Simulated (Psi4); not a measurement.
**PF3 (phosphorus trifluoride) at MN15/6-31G(d) (spherical functions, sweep point 3)**

Aim: the vertical ionisation energy of PF3 (phosphorus trifluoride) at MN15/6-31G* (spherical functions, sweep point 3), from 2 runs. 

Program for the calculation: Psi4 1.11.

4 further runs of the same task are left out: 4 set aside as unsound or not needed.

**Experimental background.**

These values describe the free PF₃ molecule in the gas phase, a pyramidal symmetric top, and all come from reference works. The rotational constant for the axes perpendicular to the symmetry axis (A = B) is 7819.9 MHz, compiled from rotational spectroscopy [5]. Another compilation gives 0.260847 cm⁻¹ [4], which on conversion agrees to about 0.1 MHz.

All four fundamentals appear in two compilations each. The symmetric stretch ν₁ (A₁) is put at 893.2 cm⁻¹ [2] and 892 cm⁻¹ [3], and the symmetric bend ν₂ (A₁) at 486.5 cm⁻¹ [2] and 487 cm⁻¹ [3]. The degenerate stretch ν₃ (E) is put at 858.4 cm⁻¹ [2] and 860 cm⁻¹ [1], and the degenerate bend ν₄ (E) at 345.6 cm⁻¹ [2] and 344 cm⁻¹ [1]. Within each pair the difference is below 2 cm⁻¹. Because these are observed fundamentals, harmonic wavenumbers calculated for the static molecule should lie higher, by roughly 10 cm⁻¹ for the stretches.

The dipole moment is given as 1.03 D [9] and 1.0 D [7]. For the geometry, one work gives a P–F length of 157 pm and an F–P–F angle of 97.7° [6]. Another gives a length of 1.56 Å, from gas electron diffraction or microwave work [8].

The first ionisation energy is 12.30 eV [13]. This matches the vertical energy usually reported for PF₃; the adiabatic energy is lower. The electron affinity is given as −1 eV [13], the negative sign meaning that the anion lies above the neutral molecule and a free electron.

The enthalpy of formation is less settled. The standard value for the gas is given as −958.4 kJ/mol [10], whereas other compilations have about −919 kJ/mol. A value of −944.8 kJ/mol, derived from the reaction of CaF₂ with PCl₃ [12], is 13.6 kJ/mol less negative than the first. An older value for the ideal gas, formed from the elements at 0 K, is −224.0 ± 0.9 kcal/mol [11]. Any comparison must use the same reference form of phosphorus, since red phosphorus lies below white by roughly 18 kJ/mol per mole of atoms.

Three geometric values are doubtful. A P–F length of 1.54 Å [7] is an old value and is short against the usual 1.57 Å. The accompanying F–P–F angle of 104° [7] is also old and is clearly too wide, the usual angle being about 97.8°. An angle of 96.9°, from gas electron diffraction or microwave work [8], is much closer but still slightly low, and later gas-phase work favours the larger angle.

Sources

[1] a printed reference work, on vibrational frequencies and rotational constants of small molecules
[2] a printed reference work, on vibrational frequencies of pyramidal inorganic molecules and ions
[3] a printed reference work, on rotational constants, vibrational frequencies and rotation barriers of molecules
[4] a printed reference work, on rotational constants and geometries of four-atomic molecules
[5] a printed reference work, on rotational energy levels of symmetric rotor molecules
[6] a printed reference work, on bonding and geometry of period 3 fluorides
[7] a printed reference work, on dipole moments and bond data of small molecules
[8] a printed reference work, on shapes of AB3 molecules and bond angles
[9] a printed reference work, on dielectric and dipole properties of inorganic substances
[10] a printed reference work, on standard thermodynamic properties of inorganic substances
[11] a printed reference work, on enthalpies of formation of small gas molecules
[12] a printed reference work, on thermochemistry and electrode potentials of phosphorus compounds
[13] a printed reference work, on absolute electronegativity and hardness of atoms and ligands

The runs below aren't set against these values.

## Step 1: The molecule

The species is PF3 (4 atoms), meant as a singlet with charge 0. As SMILES, `FP(F)F`. The shape is that of a PBE0-D4/def2-TZVP optimisation.

Bond lengths: F1–P2 1.572 Å, P2–F3 1.572 Å, P2–F4 1.572 Å. Angles: F1–P2–F3 97.6°, F1–P2–F4 97.6°, F3–P2–F4 97.6°.

## Step 2: The energy at MN15/6-31G(d) (spherical functions, sweep point 3)

Contents of job.in:

```
memory 1.6 GB

molecule geom {
  0 1
  F      1.57678748    -1.25326637     1.65256550
  P     -0.56219352     0.59450784     0.74133956
  F     -2.00670017    -1.31619425    -1.01459396
  F      0.99210622     1.97514175    -1.37950007
  units bohr
  symmetry c1
}

set {
  basis 6-31G*
  puream true
  scf_type pk
  dft_radial_points 35
  dft_spherical_points 110
}

e_tot, wfn = energy('mn15', return_wfn=True)
print_variables()
```

Started as:

```console
psi4 -i job.in -o job.out -n 1
```

job.out:

```text
[...]
  Running in c1 symmetry.
[...]
  Nuclear repulsion =  190.762092295132391
[...]
  Multiplicity = 1
[...]
  Nalpha       = 21
  Nbeta        = 21
[...]
    Number of basis functions: 60
[...]
   @RKS iter   1:  -640.45780228511285   -2.48382e-01   8.69628e-03 ADIIS/DIIS
[...]
   @RKS iter   8:  -640.54223909983216   -2.35048e-09   1.03548e-07 DIIS
[...]
    Orbital Energies [Eh]
    ---------------------
    Doubly Occupied:
       1A    -76.282933     2A    -24.321900     3A    -24.321774
       4A    -24.321504     5A     -6.518590     6A     -4.886253
       7A     -4.886245     8A     -4.875320     9A     -1.304074
      10A     -1.246747    11A     -1.246596    12A     -0.705044
      13A     -0.601331    14A     -0.601284    15A     -0.572702
      16A     -0.528653    17A     -0.528466    18A     -0.489061
      19A     -0.488942    20A     -0.474015    21A     -0.349673
[...]
  @RKS Final Energy:  -640.54223909983216
   => Energetics <=
    Nuclear Repulsion Energy =            190.7620922951323905
    One-Electron Energy =               -1269.2978514556562004
    Two-Electron Energy =                 469.0968105893843472
    DFT Exchange-Correlation Energy =     -31.1032905286926464
    Empirical Dispersion Energy =           0.0000000000000000
    VV10 Nonlocal Energy =                  0.0000000000000000
    Total Energy =                       -640.5422390998321589
[...]
 Multipole Moments:
 ------------------------------------------------------------------------------------
     Multipole            Electronic (a.u.)      Nuclear  (a.u.)        Total (a.u.)
 ------------------------------------------------------------------------------------
 L = 1.  Multiply by 2.5417464519 to convert [e a0] to [Debye]
 Dipole X            :         -0.0331277           -0.1588038           -0.1919315
 Dipole Y            :          0.0343878            0.1679184            0.2023062
 Dipole Z            :          0.0427576            0.2094209            0.2521785
 Magnitude           :                                                    0.3759780
[...]
```

It took 1.9 s on 1 thread of Intel Xeon 6975P-C (Granite Rapids), shared host; peak memory 0.28 GiB.

## Step 3: The doublet cation

Contents of f3p.in:

```
memory 1.6 GB

molecule {
  1 2
  F      1.57678748    -1.25326637     1.65256550
  P     -0.56219352     0.59450784     0.74133956
  F     -2.00670017    -1.31619425    -1.01459396
  F      0.99210622     1.97514175    -1.37950007
  units au
  symmetry c1
}

set basis 6-31G*
set reference uks
set puream true
set scf_type pk
set dft_radial_points 35
set dft_spherical_points 110
set maxiter 150

result, w = energy('mn15', return_wfn=True)
```

Started as:

```console
psi4 -i f3p.in -o f3p.out -n 1
```

f3p.out:

```text
[...]
  Running in c1 symmetry.
[...]
  Nuclear repulsion =  190.762092295132391
[...]
  Multiplicity = 2
[...]
  Nalpha       = 21
  Nbeta        = 20
[...]
    Number of basis functions: 60
[...]
   @UKS iter   1:  -639.97897319012134    2.30447e-01   9.12579e-03 ADIIS/DIIS
[...]
   @UKS iter   8:  -640.10694003266019   -5.32365e-08   9.47302e-07 DIIS
[...]
   @S^2 Observed:                7.518251978E-01
[...]
    Orbital Energies [Eh]
    ---------------------
    Alpha Occupied:
       1A    -76.679890     2A    -24.636531     3A    -24.636429
       4A    -24.636207     5A     -6.904688     6A     -5.271488
       7A     -5.270836     8A     -5.270830     9A     -1.608878
      10A     -1.549522    11A     -1.549399    12A     -1.016097
      13A     -0.901520    14A     -0.901494    15A     -0.880694
      16A     -0.823872    17A     -0.823687    18A     -0.782498
      19A     -0.782406    20A     -0.766030    21A     -0.708335
    Alpha Virtual:
      22A     -0.289699    23A     -0.289590    24A     -0.111906
      25A     -0.006275    26A      0.091867    27A      0.094014
[...]
  @UKS Final Energy:  -640.10694003266019
   => Energetics <=
    Nuclear Repulsion Energy =            190.7620922951323905
    One-Electron Energy =               -1255.8070882595334297
    Two-Electron Energy =                 455.7854773427532677
    DFT Exchange-Correlation Energy =     -30.8474214110123270
    Empirical Dispersion Energy =           0.0000000000000000
    VV10 Nonlocal Energy =                  0.0000000000000000
    Total Energy =                       -640.1069400326601908
[...]
 Multipole Moments:
 ------------------------------------------------------------------------------------
     Multipole            Electronic (a.u.)      Nuclear  (a.u.)        Total (a.u.)
 ------------------------------------------------------------------------------------
 L = 1.  Multiply by 2.5417464519 to convert [e a0] to [Debye]
 Dipole X            :         -0.5353791           -0.1588038           -0.6941829
 Dipole Y            :          0.5659456            0.1679184            0.7338640
 Dipole Z            :          0.7058679            0.2094209            0.9152888
 Magnitude           :                                                    1.3631580
[...]
```

Run time: 2.1 s. Hardware: 1 thread of Intel Xeon 6975P-C (Granite Rapids), shared host; peak memory 0.28 GiB.

## Step 4: Results

At MN15/6-31G* (spherical functions, sweep point 3):

| quantity | value |
| --- | --- |
| singlet PF3: total energy | -640.54224 Eh |
| singlet PF3: dipole moment | 0.96 D |
| singlet PF3: HOMO energy | -9.52 eV |
| singlet PF3: LUMO energy | 1.10 eV |
| singlet PF3: HOMO–LUMO gap | 10.62 eV |
| doublet cation: total energy | -640.10694 Eh |
| doublet cation: HOMO energy (highest over α and β) | -19.27 eV |
| doublet cation: LUMO energy (lowest over α and β) | -13.90 eV |
| doublet cation: ⟨S²⟩ | 0.752 |
| vertical ionisation energy (to the doublet cation) | 11.845 eV |

The vertical ionisation energy comes to 11.85 eV (1143 kJ/mol). −ε(HOMO) before ionisation, 9.52 eV, is 2.33 eV below this ionisation energy.
